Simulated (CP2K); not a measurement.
**LiI (Lithium Iodide): r2SCAN/TZV2P-MOLOPT-SCAN-GTH (core potential)**

Aim: the energy change on altering one bond length of LiI (Lithium Iodide) at r2SCAN/TZV2P-MOLOPT-SCAN-GTH (core potential), from 2 runs. 

The results are computed with CP2K 2026.2.

**What is known from experiment.**

Lithium iodide, free LiI molecule

The values below are compiled reference values for the diatomic molecule in the gas phase, not for the rock-salt solid. In the $X\,^1\Sigma^+$ ground state the equilibrium bond length from molecular spectroscopy is $2.392$ Å [2], given elsewhere as $2.39$ Å [3]. The rotational constant $B_e$ is $0.4432\ \mathrm{cm^{-1}}$ [2], which matches this bond length for $^{7}\mathrm{Li}^{127}\mathrm{I}$.

The harmonic wavenumber $\omega_e$ is $498.2\ \mathrm{cm^{-1}}$ [2], and the stretching wavenumber of $498\ \mathrm{cm^{-1}}$ tabulated elsewhere [1] is the same harmonic constant, not the observed fundamental. A calculated harmonic value compares directly with $\omega_e$; anharmonicity puts the observed fundamental lower, by roughly $7\ \mathrm{cm^{-1}}$.

For the electric dipole moment, the tabulated values are $7.39$ D [3], $7.428$ D [4] and $7.43$ D [5], a spread of about $0.04$ D. The lowest appears to be the dipole moment at the equilibrium bond length, whereas the other two correspond to the vibrational ground state, so the difference is largely one of definition.

The bond dissociation energy is $347\ \mathrm{kJ\,mol^{-1}}$ [6]. Spin-orbit coupling matters here, because it lowers the ground level of the free iodine atom much more than it lowers the closed-shell molecule. A calculation that omits it therefore overestimates the dissociation energy, by roughly $30\ \mathrm{kJ\,mol^{-1}}$. Zero-point vibration makes the dissociation energy at absolute zero smaller than the static well depth by a further $3\ \mathrm{kJ\,mol^{-1}}$ or so.

The nuclear quadrupole coupling constant $eqQ$ of $^{127}\mathrm{I}$ is tabulated as $-198.2$ MHz [8], and its magnitude as $198.15$ MHz [7]. Both are old values, and later measurements give a slightly smaller magnitude, by roughly 2 %, so these values should not be used to judge a calculated electric field gradient more closely than that.

Sources

[1] a printed reference work, on vibrational frequencies versus valence and coordination number
[2] a printed reference work, on spectroscopic constants of diatomic molecules
[3] a printed reference work, on thermodynamic properties and molecular dipole moments tables
[4] a printed reference work, on electric dipole moments of small molecules
[5] a printed reference work, on bond lengths and dipole moments of small molecules
[6] a printed reference work, on melting points, boiling points and bond dissociation energies
[7] a printed reference work, on nuclear quadrupole coupling in diatomic halides
[8] a printed reference work, on nuclear quadrupole coupling constants in molecules

This is context; the session makes no direct comparison.

### Step 1. The system as given

LiI has 2 atoms, charge 0, and is taken as a singlet. SMILES: `[Li][I]`. The bond length is the measured one.

Bond lengths: Li1–I2 2.392 Å.

### Step 2. The energy at r2SCAN/TZV2P-MOLOPT-SCAN-GTH (core potential)

Input file gas.inp:

```
&GLOBAL
    PROJECT_NAME gas
    RUN_TYPE ENERGY
    PRINT_LEVEL MEDIUM
&END GLOBAL

&FORCE_EVAL
    METHOD QS
    &DFT
        BASIS_SET_FILE_NAME BASIS_MOLOPT_UZH
        POTENTIAL_FILE_NAME POTENTIAL_UZH
        CHARGE 0
        MULTIPLICITY 1
        &QS
            METHOD GPW
            EPS_DEFAULT 1.0E-10
        &END QS
        &MGRID
            CUTOFF 550
            REL_CUTOFF 50
            NGRIDS 4
        &END MGRID
        &POISSON
            PERIODIC NONE
            POISSON_SOLVER MULTIPOLE
        &END POISSON
        &SCF
            SCF_GUESS ATOMIC
            EPS_SCF 1.0E-06
            MAX_SCF 30
            &OT ON
                MINIMIZER DIIS
                PRECONDITIONER FULL_ALL
            &END OT
            &OUTER_SCF
                EPS_SCF 1.0E-06
                MAX_SCF 10
            &END OUTER_SCF
        &END SCF
        &XC
            &XC_FUNCTIONAL
                &MGGA_X_R2SCAN
                &END MGGA_X_R2SCAN
                &MGGA_C_R2SCAN
                &END MGGA_C_R2SCAN
            &END XC_FUNCTIONAL
        &END XC
        &PRINT
            &MOMENTS
                PERIODIC F
                REFERENCE COM
                MAX_MOMENT 1
            &END MOMENTS
            &MO_CUBES
                NLUMO 3
                NHOMO -1
                WRITE_CUBE F
            &END MO_CUBES
            &HIRSHFELD OFF
            &END HIRSHFELD
        &END PRINT
    &END DFT
    &SUBSYS
        &CELL
            ABC [angstrom] 9.4 9.4 11.8
            PERIODIC NONE
        &END CELL
        &COORD
            Li     0.000000     0.000000     0.000000
            I      0.000000     0.000000     2.391924
        &END COORD
        &TOPOLOGY
            &CENTER_COORDINATES
            &END CENTER_COORDINATES
        &END TOPOLOGY
        &KIND Li
            BASIS_SET TZV2P-MOLOPT-SCAN-GTH-q3
            POTENTIAL GTH-SCAN-q3
        &END KIND
        &KIND I
            BASIS_SET TZV2P-MOLOPT-SCAN-GTH-q7
            POTENTIAL GTH-SCAN-q7
        &END KIND
    &END SUBSYS
&END FORCE_EVAL
```

The run is started by

```
$ OMP_NUM_THREADS=1 cp2k.psmp -i gas.inp -o gas.out
```

Standard output:

```text
CP2K| version string:                                       CP2K version 2026.2
[...]
 GLOBAL| Method name                                                        CP2K
[...]
 GLOBAL| Run type                                                         ENERGY
[...]
 DFT| Spin restricted Kohn-Sham (RKS) calculation                            RKS
 DFT| Multiplicity                                                             1
[...]
 DFT| Charge                                                                   0
[...]
 FUNCTIONAL| MGGA_X_R2SCAN:
[...]
 FUNCTIONAL| MGGA_C_R2SCAN:
[...]
 QS| Method:                                                                 GPW
[...]
 QS| Density cutoff [a.u.]:                                                275.0
[...]
 QS| Relative density cutoff [a.u.]:                                        25.0
[...]
                             - Atoms:                                          2
[...]
                             - Spherical basis functions:                     44
[...]
 Number of electrons:                                                         10
[...]
     1 OT DIIS     0.15E+00    5.5     0.21626961       -18.1454167590 -1.81E+01
[...]
    14 OT DIIS     0.15E+00    6.5     0.00000050       -19.0335361565 -1.99E-10
  *** SCF run converged in    14 steps ***
[...]
  Overlap energy of the core charge distribution:               0.00000000023711
  Self energy of the core charge distribution:                -31.04495218020999
  Core Hamiltonian energy:                                      5.25741918733423
  Hartree energy:                                              10.90346588853033
  Exchange-correlation energy:                                 -4.14946905236744
  Total energy:                                               -19.03353615647576
[...]
                     Mulliken Population Analysis
 #  Atom  Element  Kind  Atomic population                           Net charge
       1     Li       1          2.515384                              0.484616
       2     I        2          7.484616                             -0.484616
 # Total charge                             10.000000                  0.000000
[...]
  Dipole moment [Debye]
    X=  0.1707038E-05 Y= -0.4065836E-06 Z= -0.7209402E+01  Total=      7.2094025
[...]
 HOMO - LUMO gap [eV] :    4.471135
 ENERGY| Total FORCE_EVAL ( QS ) energy [hartree]            -19.033536156475762
[...]
```

It took 95 s on 1 thread of Arm Neoverse N1, shared host; peak memory 1.3 GiB.

### Step 3. The distorted shape at the same level

Input file run.inp:

```
&GLOBAL
 PROJECT run
 RUN_TYPE ENERGY
 PRINT_LEVEL MEDIUM
&END GLOBAL
&FORCE_EVAL
 METHOD QS
 &DFT
  BASIS_SET_FILE_NAME BASIS_MOLOPT_UZH
  POTENTIAL_FILE_NAME POTENTIAL_UZH
  CHARGE 0
  MULTIPLICITY 1
  ! Quickstep
  &QS
   METHOD GPW
   EPS_DEFAULT 1.0E-10
  &END QS
  ! plane-wave cutoff in Ry
  &MGRID
   CUTOFF 550
   REL_CUTOFF 50
   NGRIDS 4
  &END MGRID
  &POISSON
   PERIODIC NONE
   POISSON_SOLVER MULTIPOLE
  &END POISSON
  &SCF
   SCF_GUESS ATOMIC
   EPS_SCF 1.0E-06
   MAX_SCF 150
   ADDED_MOS 5
   &DIAGONALIZATION
    ALGORITHM STANDARD
   &END DIAGONALIZATION
   &MIXING
    METHOD DIRECT_P_MIXING
    ALPHA 0.4
   &END MIXING
  &END SCF
  ! functional
  &XC
   &XC_FUNCTIONAL
    &MGGA_X_R2SCAN
    &END MGGA_X_R2SCAN
    &MGGA_C_R2SCAN
    &END MGGA_C_R2SCAN
   &END XC_FUNCTIONAL
  &END XC
  &PRINT
   &MOMENTS
    PERIODIC F
    REFERENCE COM
    MAX_MOMENT 1
   &END MOMENTS
   &MO ON
    ENERGIES T
    OCCUPATION_NUMBERS T
    NDIGITS 6
    &EACH
     QS_SCF 0
    &END EACH
    ADD_LAST NUMERIC
   &END MO
   &HIRSHFELD OFF
   &END HIRSHFELD
  &END PRINT
 &END DFT
 ! structure
 &SUBSYS
  ! box in angstrom
  &CELL
   ABC [angstrom] 9.4 9.4 13.7
   PERIODIC NONE
  &END CELL
  &COORD
   UNIT bohr
   Li     0.0000000     0.0000000    -3.6161346
   I      0.0000000     0.0000000     4.5200813
  &END COORD
  &TOPOLOGY
   &CENTER_COORDINATES
   &END CENTER_COORDINATES
  &END TOPOLOGY
  &KIND Li
   BASIS_SET TZV2P-MOLOPT-SCAN-GTH-q3
   POTENTIAL GTH-SCAN-q3
  &END KIND
  &KIND I
   BASIS_SET TZV2P-MOLOPT-SCAN-GTH-q7
   POTENTIAL GTH-SCAN-q7
  &END KIND
 &END SUBSYS
&END FORCE_EVAL
```

The run is started by

```
$ OMP_NUM_THREADS=1 cp2k.psmp -i run.inp > run.out 2>&1
```

Standard output:

```text
CP2K| version string:                                       CP2K version 2026.2
[...]
 GLOBAL| Method name                                                        CP2K
[...]
 GLOBAL| Run type                                                         ENERGY
[...]
 DFT| Spin restricted Kohn-Sham (RKS) calculation                            RKS
 DFT| Multiplicity                                                             1
[...]
 DFT| Charge                                                                   0
[...]
 FUNCTIONAL| MGGA_X_R2SCAN:
[...]
 FUNCTIONAL| MGGA_C_R2SCAN:
[...]
 QS| Method:                                                                 GPW
[...]
 QS| Density cutoff [a.u.]:                                                275.0
[...]
 QS| Relative density cutoff [a.u.]:                                        25.0
[...]
                             - Atoms:                                          2
[...]
                             - Spherical basis functions:                     44
[...]
 Number of electrons:                                                         10
[...]
     1 P_Mix/Diag. 0.40E+00    6.3     0.54856898       -18.8637253541 -1.89E+01
[...]
    16 DIIS/Diag.  0.15E-06    6.8     0.00000042       -18.9491394441 -5.90E-13
  *** SCF run converged in    16 steps ***
[...]
  Overlap energy of the core charge distribution:               0.00000000000000
  Self energy of the core charge distribution:                -31.04495218020999
  Core Hamiltonian energy:                                      5.12710680364205
  Hartree energy:                                              11.05202929693792
  Exchange-correlation energy:                                 -4.08332336447566
  Total energy:                                               -18.94913944410568
[...]
                     Mulliken Population Analysis
 #  Atom  Element  Kind  Atomic population                           Net charge
       1     Li       1          2.337344                              0.662656
       2     I        2          7.662656                             -0.662656
 # Total charge                             10.000000                  0.000000
[...]
  Dipole moment [Debye]
    X= -0.2620524E-10 Y= -0.1047347E-10 Z= -0.1460794E+02  Total=     14.6079424
 ENERGY| Total FORCE_EVAL ( QS ) energy [hartree]            -18.949139444105683
[...]
```

Wall time 1.9 min (1 thread of Arm Neoverse N1, shared host); peak memory 1.5 GiB.

### Step 4. What came out

Level: r2SCAN/TZV2P-MOLOPT-SCAN-GTH (core potential).

```
                                                          quantity         value
                                         first shape: total energy  -19.03354 Eh
                                        first shape: dipole moment        7.21 D
                                          first shape: HOMO energy      -5.29 eV
                                          first shape: LUMO energy      -0.82 eV
                                        first shape: HOMO–LUMO gap       4.47 eV
                                     distorted shape: total energy  -18.94914 Eh
                                    distorted shape: dipole moment       14.61 D
                                      distorted shape: HOMO energy      -3.81 eV
                                      distorted shape: LUMO energy      -3.08 eV
                                    distorted shape: HOMO–LUMO gap       0.73 eV
energy change with the Li1–I2 bond stretched from 2.392 to 4.306 Å      2.297 eV
```

In words: With the Li1–I2 bond stretched from 2.392 to 4.306 Å the energy rises by 2.30 eV (53 kcal/mol). The first shape isn't relaxed at this level, so the change isn't measured from a minimum.
